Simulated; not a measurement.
# C3H9P: energies up the ladder

One table from this session's results is given with a row withheld; the runs are named, their logs left out.

Program: an electronic-structure code. Level of theory: the levels named in each step. These are calculated values, not measurements.

### The system as given

Bond lengths: C1–P2 1.854 Å, P2–C3 1.853 Å, P2–C4 1.853 Å, C1–H5 1.089 Å, C1–H6 1.088 Å, C1–H7 1.088 Å, C3–H8 1.089 Å, C3–H9 1.089 Å, C3–H10 1.088 Å, C4–H11 1.089 Å, C4–H12 1.088 Å, C4–H13 1.088 Å. Angles (14 of 21 angles, heavy atoms first): C1–P2–C3 97.8°, C1–P2–C4 97.9°, C3–P2–C4 97.9°, P2–C1–H5 111.4°, P2–C1–H6 109.1°, P2–C1–H7 109.1°, P2–C3–H8 111.4°, P2–C3–H9 109.0°, P2–C3–H10 109.1°, P2–C4–H11 111.4°, P2–C4–H12 109.0°, P2–C4–H13 109.1°, H5–C1–H6 109.4°, H5–C1–H7 109.5°.

Structure file:

```xyz
13

C    -0.3302    1.6164   -0.0766
P    -0.1212   -0.1217    0.5338
C     1.5978   -0.4062   -0.0975
C    -1.0389   -0.9811   -0.8280
H    -0.0563    1.7038   -1.1273
H     0.2960    2.2791    0.5163
H    -1.3683    1.9166    0.0536
H     1.6874   -0.1254   -1.1462
H     1.8488   -1.4594    0.0211
H     2.2959    0.1812    0.4946
H    -0.7002   -0.6466   -1.8079
H    -0.8844   -2.0548   -0.7377
H    -2.1023   -0.7772   -0.7245
```

Set-up of the first run:

Contents of input.yaml:

```yaml
crystal:
  periodic: [false, false, false]
  atoms:
    - { symbol: C, position_ang: [-0.33215393, 1.62120862, -0.07479017] }
    - { symbol: P, position_ang: [-0.11323756, -0.11277266, 0.49768907] }
    - { symbol: C, position_ang: [1.60226702, -0.40849558, -0.09557283] }
    - { symbol: C, position_ang: [-1.04205035, -0.98445652, -0.82890116] }
    - { symbol: H, position_ang: [-0.06698198, 1.74548451, -1.12853946] }
    - { symbol: H, position_ang: [0.29058236, 2.28558738, 0.52692008] }
    - { symbol: H, position_ang: [-1.37138576, 1.92358448, 0.06599754] }
    - { symbol: H, position_ang: [1.72830963, -0.13850116, -1.14788645] }
    - { symbol: H, position_ang: [1.85581691, -1.4624476, 0.03151537] }
    - { symbol: H, position_ang: [2.30192768, 0.17531902, 0.50516898] }
    - { symbol: H, position_ang: [-0.72572759, -0.67299547, -1.82844084] }
    - { symbol: H, position_ang: [-0.89384025, -2.061356, -0.73104754] }
    - { symbol: H, position_ang: [-2.10949618, -0.78555902, -0.71820259] }
basis:
  gaussian: { orbitals: def2-TZVPP }
hamiltonian:
  xc: pbe0
  dispersion: d4
phonons: {}
```

The run is started by

```bash
dft run input.yaml --threads 8 --pin off --max-ram 22528MiB --backend cpu --events-out ev --progress --plain --runs-dir out
```

Among the steps run: Frequencies, PBE0-D4/def2-TZVPP; Single point, PBE-D4/def2-TZVPP; Single point, r2SCAN-D4/def2-TZVPP; Single point, B3LYP-D4/def2-TZVPP; Single point, wB97M-V/def2-TZVPP; Single point, B2PLYP/def2-TZVPP; Single point, LDA/def2-TZVPP; Single point, PBE0-D4/def2-SVP; Single point, PBE-D4/def2-SVP; Single point, CCSD(T)/def2-TZVPP; Single point, MP2/def2-QZVPP; The cation of multiplicity 2 at the same geometry, PBE0-D4/def2-TZVPP; The cation of multiplicity 2 at the same geometry, PBE-D4/def2-TZVPP; The cation of multiplicity 2 at the same geometry, r2SCAN-D4/def2-TZVPP; The cation of multiplicity 2 at the same geometry, B3LYP-D4/def2-TZVPP; The cation of multiplicity 2 at the same geometry, wB97M-V/def2-TZVPP; The cation of multiplicity 2 at the same geometry, B2PLYP/def2-TZVPP.

One of the session's tables, all rows but one given; the rest of the session is left out.

It belongs to the step «Vertical ionisation energy». 

| level | vertical ionisation energy (eV) |
| --- | --- |
| PBE-D4/def2-TZVPP | 8.336 |
| r2SCAN-D4/def2-TZVPP | 8.289 |
| B3LYP-D4/def2-TZVPP | 8.517 |
| wB97M-V/def2-TZVPP | 8.524 |
| B2PLYP/def2-TZVPP | ? |

**Question.** Estimate the row for B2PLYP/def2-TZVPP.

As computed: vertical ionisation energy (eV): 8.429. In the column «vertical ionisation energy (eV)» it lies between PBE-D4/def2-TZVPP (8.336) and B3LYP-D4/def2-TZVPP (8.517).

Cost: 18 of the runs behind this (inputs of 13 atoms) took 0.79 s to 3.4 min of wall time each (median 4.4 s), on 8 threads of Intel Xeon Platinum 8259CL (Skylake/Cascade Lake). Of these: PBE-D4/def2-SVP single point, 0.79 s; LDA/def2-TZVPP single point, 1.4 s; B3LYP-D4/def2-TZVPP single point, 2.2 s; wB97M-V/def2-TZVPP single point, 5.5 s; PBE0-D4/def2-TZVPP relaxation, 20 s; PBE0-D4/def2-TZVPP vibrational analysis, 3.4 min. Each time covers all that its run computed. The hosts were shared with other jobs. The program was a development build.
